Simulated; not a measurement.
# Rb (bcc type): how the settings move a single-point run

Question: which choices in the input matter for Rb (bcc type)?

Computed with an electronic-structure code (reference: DFT, LDA, all-electron PAW with datasets made for the crystal, scalar-relativistic, unless a step's input says otherwise).

2 further runs of the same task are left out: 1 that didn't finish, 1 set aside as unsound or not needed. Runs told in other sessions of the task aren't counted.

## (1) Starting point

The structure is cubic, space group Im-3m (No. 229). Conventional cell: a = 4.264 Å, b = 4.264 Å, c = 4.264 Å, α = 90.00°, β = 90.00°, γ = 90.00°. Around Rb (site symmetry m-3m) lie 8 Rb at 3.69 Å.

As a file:

```
Rb
1.0
    -2.13186    2.13186    2.13186
     2.13186   -2.13186    2.13186
     2.13186    2.13186   -2.13186
Rb
1
Direct
  0.00000 0.00000 0.00000
```

## (2) Baseline

Contents of input.yaml:

```yaml
crystal:
  lattice:
    - [-2.1318555983, 2.1318555983, 2.1318555983]
    - [2.1318555983, -2.1318555983, 2.1318555983]
    - [2.1318555983, 2.1318555983, -2.1318555983]
  atoms:
    - { symbol: Rb, position: [0.0, 0.0, 0.0] }
kpoints:
  mp_grid: { grid: [11, 11, 11] }
scf:
  occupations: { method: fermi_dirac, width: 0.05 }
hamiltonian:
  xc: lda
  pseudopotentials: { kind: all_electron, datasets: crystal }
output:
  forces: true
  stress: true
  eigenvalues: true
```

Run with:

```
$ dft run input.yaml --threads 1 --pin off --max-ram 2048MiB --backend cpu --events-out ev --progress --plain --runs-dir out
```

## (3) Changed: scf.algorithm density_mixing

input.yaml, as its differences from that of step 2:

```diff
@@ -11,2 +11,3 @@
   occupations: { method: fermi_dirac, width: 0.05 }
+  algorithm: density_mixing
 hamiltonian:
```

Q: Predict the outcome of this session. Wanted: for each run, ending; energy change; pressure; gap; force.

The runs gave:

```
                            run     ending  energy change  pressure (GPa)  gap (eV)  force (eV/Å)  cycles   time
                      reference  converged              0             8.1      0.00          0.00       8  2.6 s
1: scf.algorithm density_mixing  converged   0.0 meV/atom             8.1      0.00          0.00       8  2.4 s
```

Residual by cycle in the longest SCF loop of each run; runs are numbered as in the table. The quantity is the density residual dr2, in eV.

```
cycle  reference    run 1
    1     0.0825   0.0825
    2     0.0321   0.0321
    3    0.00145  0.00145
    4     3.9e-4   3.9e-4
    5     3.3e-5   3.3e-5
    6     1.2e-6   1.2e-6
    7     3.4e-8   3.4e-8
    8     3.7e-9   3.7e-9
```

Energy and cycle count are those of the reference, so the change (solver) left the result and the number of cycles as they were.

**Sources of the measured values.**

The values concern bulk body-centred cubic rubidium and come from reference works. They suit a check of the overall phonon scale and cell size better than a fine test of method.

At 12 K the zone-boundary frequencies at N are 0.34 ± 0.02 THz for the T1 branch, 0.96 ± 0.03 THz for T2 and 1.50 ± 0.02 THz for the longitudinal branch [2]. At H, where the longitudinal and transverse modes are degenerate, the frequency is 1.385 ± 0.015 THz [2]. The soft T1 mode at N is the least sharply determined of these in relative terms, with an uncertainty of about 6 % of its value.

A second set gives measured frequencies extrapolated to 0 K at two lattice constants, 0.562 nm (near zero pressure) and 0.539 nm (0.43 GPa), each frequency carrying ± 0.02 THz [1]. On compression the longitudinal modes rise from 0.50 to 0.60 THz at q = (0.2,0,0) and from 0.85 to 1.02 THz at (0.2,0.2,0) [1]. The transverse mode at (0.2,0,0) goes from 0.42 to 0.45 THz, and T1 at (0.3,0.3,0) from 0.28 to 0.32 THz [1]. The longitudinal shifts stand well clear of the uncertainties, whereas the transverse ones are comparable to them and constrain a calculated pressure dependence only weakly. These frequencies are best compared with phonons calculated at the stated lattice constants, so that an error in the calculated equilibrium volume does not enter.

The cubic cell edge is 5.63 Å at about 88 K [4]. This is an old value, and the edge near 5 K is slightly smaller, roughly 5.6 Å. The density at 20 °C is 1.53 g/cm³ [3]. Thermal expansion makes this density roughly 6 % lower than that of the crystal near 0 K, so a static calculation should not be fitted to it directly.

Sources

[1] a printed reference work, on phonon frequencies of alkali metals under pressure
[2] a printed reference work, on phonon frequencies and Debye temperatures of simple metals
[3] a printed reference work, on properties of the alkali metals
[4] a printed reference work, on crystal structures and lattice constants of elements

Timing: of two timed runs behind this, the shorter took 2.4 s of wall time and the longer 2.6 s, on one thread of Arm Neoverse V1. The hosts were shared with other jobs. The program was a development build.
